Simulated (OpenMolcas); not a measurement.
# PH (SMILES [PH]): levels of theory compared

Aim: a comparison of 6 runs (ROHF/pcseg-0, UB3LYP/pcseg-0, UPBE/pcseg-0, UPBE0/pcseg-0, USVWN5/pcseg-0, ROMP2/pcseg-0) of PH. 

The results are computed with OpenMolcas 26.06.

**Experimental background.**

The values here are for the free PH radical in the gas phase and its deuterated form PD, all taken from reference works. For the X ³Σ⁻ ground state, an equilibrium P–H bond length of 1.422 Å is tabulated [2]. Rotational analysis of the emission bands of ³¹P²H gives r₀ = 1.429 Å in the same state and 1.461 Å in the excited A ³Π state [3], so the bond lengthens by 0.032 Å on excitation. The r₀ values are effective lengths for the lowest vibrational level and include zero-point motion, which makes them longer than the equilibrium length by roughly 0.01 Å.

The rotational constants B₀, from the electronic emission spectrum, are 8.412 cm⁻¹ (X ³Σ⁻) and 8.025 cm⁻¹ (A ³Π) for ³¹P¹H, and 4.363 and 4.175 cm⁻¹ for the same two states of ³¹P²H [3]. Deuteration nearly halves B₀ because it almost doubles the reduced mass, while the drop from X to A in both isotopologues reflects the longer bond of the excited state. These constants also refer to the lowest vibrational level, and so lie slightly below the equilibrium constants.

The harmonic frequency ωₑ of the ground state is tabulated as 2380 cm⁻¹ [2], but this is an old value, and later measurements give about 2365 cm⁻¹. The electron affinity of the neutral radical is 1.03 eV [1].

Sources

[1] a printed reference work, on molecular dipole moments, polarizabilities and electron affinities
[2] a printed reference work, on ab initio calculations of small molecule properties
[3] a printed reference work, on spectroscopic constants of diatomic molecules

The runs below aren't set against these values.

## Step 1: The molecule

PH: 2 atoms, total charge 0, spin state triplet. As SMILES, `[PH]`. The P1–H2 distance was set to 2.142 Å, away from the relaxed value.

## Step 2: The energy at ROHF/pcseg-0 (run 1)

step1.input

```
&GATEWAY
BasLib=$CurrDir
Coord
2
angstrom
P        0.000000       0.000000      -0.728720
H        0.000000       0.000000       1.413680
Basis=pcseg-0
Group=NoSym
&SEWARD
&SCF
UHF
Spin=3
PrOrbitals=1 1
&RASSCF
FileOrb=$Project.UnaOrb
Spin=3
Nactel=2 0 0
Inactive=7
Ras2=2
OutOrbitals=Canonical
OrbListing=Nothing
```

The basis set pcseg-0 is read from a file made from the Basis Set Exchange's data (not shown).

Run with:

```
$ export MOLCAS_MEM=1860
$ pymolcas step1.input > step1.log
```

Output:

```text
--- Start Module: gateway ---
[...]
--- Stop Module: gateway /rc=_RC_ALL_IS_WELL_ ---
[...]
      Basis functions           15
[...]
--- Start Module: scf ---
[...]
       Convergence after  27 Iterations
[...]
::    Total SCF energy                               -340.8020131987
[...]
      Total spin, S                                     1.1857649784
[...]
--- Stop Module: scf /rc=_RC_ALL_IS_WELL_ ---
--- Start Module: rasscf ---
[...]
      Number of active orbitals                  2
[...]
      Spin quantum number                      1.0
[...]
      Active orbitals                            2
[...]
      Number of CSFs                             1
[...]
      Number of root(s) required                 1
[...]
      Convergence after  9 iterations
[...]
      printout of CI-coefficients larger than  0.05 for root  1
      energy=    -340.775358
      conf/sym  11     Coeff  Weight
             1  uu   1.00000 1.00000
      Natural orbitals and occupation numbers for root  1
      sym 1:   1.000000   1.000000
      ************************************************************************************************************************
      *                                                    Final results                                                     *
[...]
::    RASSCF root number  1 Total energy:   -340.77535789
[...]
      Total electronic charge=   16.000000
      Total            charge=   -0.000000
[...]
      Dipole Moment (debye):
      Origin of the operator (angstrom)=    0.0000    0.0000   -0.6612
                   X= -2.0885E-15               Y=  3.9334E-15               Z= -7.5384E-01           Total=  7.5384E-01
      Quadrupole Moment (debye*angstrom):
[...]
--- Stop Module: rasscf /rc=_RC_ALL_IS_WELL_ ---
[...]
```

Wall time 2.3 s (1 thread of Arm Neoverse V2, shared host); peak memory 0.37 GiB.

## Step 3: The energy at UB3LYP/pcseg-0 (run 2)

job.inp

```
&gateway
  baslib=$CurrDir
  coord
  2
  angstrom
  P        0.000000       0.000000      -0.728720
  H        0.000000       0.000000       1.413680
  basis=pcseg-0
  group=NoSym

&seward
  gridinput
  Grid=UltraFine
  End of Grid

&scf
  uhf
  spin=3
  ksdft=B3LYP
  thresholds=1e-10 1e-07 1e-07 1e-05
  prorbitals=1 1
```

The basis set pcseg-0 is read from a file made from the Basis Set Exchange's data (not shown).

Run with:

```
$ export MOLCAS_MEM=1860
$ pymolcas job.inp > job.log
```

Output:

```text
--- Start Module: gateway ---
[...]
--- Stop Module: gateway /rc=_RC_ALL_IS_WELL_ ---
--- Start Module: seward ---
[...]
      Basis functions           15
--- Stop Module: seward /rc=_RC_ALL_IS_WELL_ ---
--- Start Module: scf ---
[...]
       Convergence after  19 Iterations
[...]
::    Total KS-DFT energy                            -341.4364034991
[...]
      Total spin, S                                     1.0294472194
[...]
      Total electronic charge=   16.000000
      Total            charge=   -0.000000
[...]
      Dipole Moment (debye):
      Origin of the operator (angstrom)=    0.0000    0.0000   -0.6612
                   X= -1.3818E-15               Y=  1.3453E-15               Z= -4.7236E-01           Total=  4.7236E-01
      Quadrupole Moment (debye*angstrom):
[...]
--- Stop Module: scf /rc=_RC_ALL_IS_WELL_ ---
[...]
```

It took 4.5 s on 1 thread of Arm Neoverse V2, shared host; peak memory 0.37 GiB.

Run 3 isn't shown in full; the table further down has it.

## Step 4: A single-point energy at UPBE0/pcseg-0 (run 4)

job.input

```
&gateway
baslib
$CurrDir
coord
2
angstrom
P        0.000000       0.000000      -0.728720
H        0.000000       0.000000       1.413680
basis
pcseg-0
group
NoSym
&seward
gridinput
Grid=UltraFine
End of Grid
&scf
uhf
spin
3
ksdft
PBE0
thresholds
1e-10 1e-07 1e-07 1e-05
prorbitals
1 1
```

The basis set pcseg-0 is read from a file made from the Basis Set Exchange's data (not shown).

Run with:

```
$ export MOLCAS_MEM=1860
$ pymolcas job.input > job.log
```

Output:

```text
--- Start Module: gateway ---
[...]
--- Stop Module: gateway /rc=_RC_ALL_IS_WELL_ ---
--- Start Module: seward ---
[...]
      Basis functions           15
--- Stop Module: seward /rc=_RC_ALL_IS_WELL_ ---
--- Start Module: scf ---
[...]
       Convergence after  18 Iterations
[...]
::    Total KS-DFT energy                            -341.2775814535
[...]
      Total spin, S                                     1.0458948844
[...]
      Total electronic charge=   16.000000
      Total            charge=   -0.000000
[...]
      Dipole Moment (debye):
      Origin of the operator (angstrom)=    0.0000    0.0000   -0.6612
                   X=  8.7401E-16               Y= -5.1081E-16               Z= -2.8412E-01           Total=  2.8412E-01
      Quadrupole Moment (debye*angstrom):
[...]
--- Stop Module: scf /rc=_RC_ALL_IS_WELL_ ---
[...]
```

Run time: 3.9 s. Hardware: 1 thread of Arm Neoverse V2, shared host; peak memory 0.37 GiB.

Run 5 isn't shown in full; the table further down has it.

## Step 5: The energy at ROMP2/pcseg-0 (run 6)

job.inp

```
>>> EXPORT MOLCAS_PRINT=2

&GATEWAY
  BasLib=$CurrDir
  Coord
  2
  angstrom
  P        0.000000       0.000000      -0.728720
  H        0.000000       0.000000       1.413680
  Basis=pcseg-0
  Group=NoSym

&SEWARD

&SCF
  UHF
  Spin=3
  Thresholds=1e-10 1e-07 1e-07 1e-05
  PrOrbitals=1 1

&RASSCF
  FileOrb=$Project.UnaOrb
  Spin=3
  Nactel=2 0 0
  Inactive=7
  Ras2=2
  OutOrbitals=Canonical
  OrbListing=Nothing

&CASPT2
  IPEA=0.0
  Frozen=5
```

The basis set pcseg-0 is read from a file made from the Basis Set Exchange's data (not shown).

Run with:

```
$ export MOLCAS_MEM=1860
$ pymolcas job.inp > job.log
```

Output:

```text
--- Start Module: gateway ---
[...]
--- Stop Module: gateway /rc=_RC_ALL_IS_WELL_ ---
[...]
      Basis functions           15
[...]
       Convergence after  29 Iterations
[...]
::    Total SCF energy                               -340.8020131987
[...]
      Total spin, S                                     1.1857646374
[...]
--- Start Module: rasscf ---
[...]
      Number of active orbitals                  2
[...]
      Spin quantum number                      1.0
[...]
      Active orbitals                            2
[...]
      Number of CSFs                             1
[...]
      Number of root(s) required                 1
[...]
      Convergence after  9 iterations
[...]
      printout of CI-coefficients larger than  0.05 for root  1
      energy=    -340.775358
      conf/sym  11     Coeff  Weight
             1  uu   1.00000 1.00000
      Natural orbitals and occupation numbers for root  1
      sym 1:   1.000000   1.000000
      ************************************************************************************************************************
      *                                                    Final results                                                     *
[...]
::    RASSCF root number  1 Total energy:   -340.77535789
[...]
      Total electronic charge=   16.000000
      Total            charge=   -0.000000
[...]
      Dipole Moment (debye):
      Origin of the operator (angstrom)=    0.0000    0.0000   -0.6612
                   X= -2.0865E-15               Y=  3.9392E-15               Z= -7.5384E-01           Total=  7.5384E-01
      Quadrupole Moment (debye*angstrom):
[...]
--- Stop Module: rasscf /rc=_RC_ALL_IS_WELL_ ---
--- Start Module: caspt2 ---
[...]
 ###    WARNING: User changed nr of frozen orbitals.                         ###
 ###############################################################################
[...]
      E2 (Variational):          -0.0428533058
      Total energy:            -340.8182112003
[...]
      Reference weight:           0.96674
[...]
::    CASPT2 Root  1     Total energy:   -340.81821120
[...]
--- Stop Module: caspt2 /rc=_RC_ALL_IS_WELL_ ---
[...]
```

Run time: 2.4 s. Hardware: 1 thread of Arm Neoverse V2, shared host; peak memory 0.37 GiB.

## Step 6: Overview of the runs

```
run           level  integration grid  SCF convergence threshold  energy (Eh)  dipole moment (D)  wall time
  1    ROHF/pcseg-0                 –                          –  -340.775358               0.75      2.3 s
  2  UB3LYP/pcseg-0         UltraFine                      1e-10  -341.436403               0.47      4.5 s
  3    UPBE/pcseg-0         UltraFine                      1e-10  -341.258819               0.33      3.9 s
  4   UPBE0/pcseg-0         UltraFine                      1e-10  -341.277581               0.28      3.9 s
  5  USVWN5/pcseg-0         UltraFine                      1e-10  -340.146952               0.22        3 s
  6   ROMP2/pcseg-0                 –                      1e-10  -340.818211                  –      2.4 s
```

## Step 7: What came out

| quantity | value |
| --- | --- |
| run 6: total energy | -340.81821 Eh |

What this shows: Over runs 1, 2, 3, 4, 5 the dipole moment (its size) runs from 0.22 D (USVWN5/pcseg-0) to 0.75 D (ROHF/pcseg-0). Totals of different functionals can't be ranked against each other. Spin contamination of the reference: run 4 ⟨S²⟩ = 2.14. All runs together took 20 s, the longest 4.5 s.
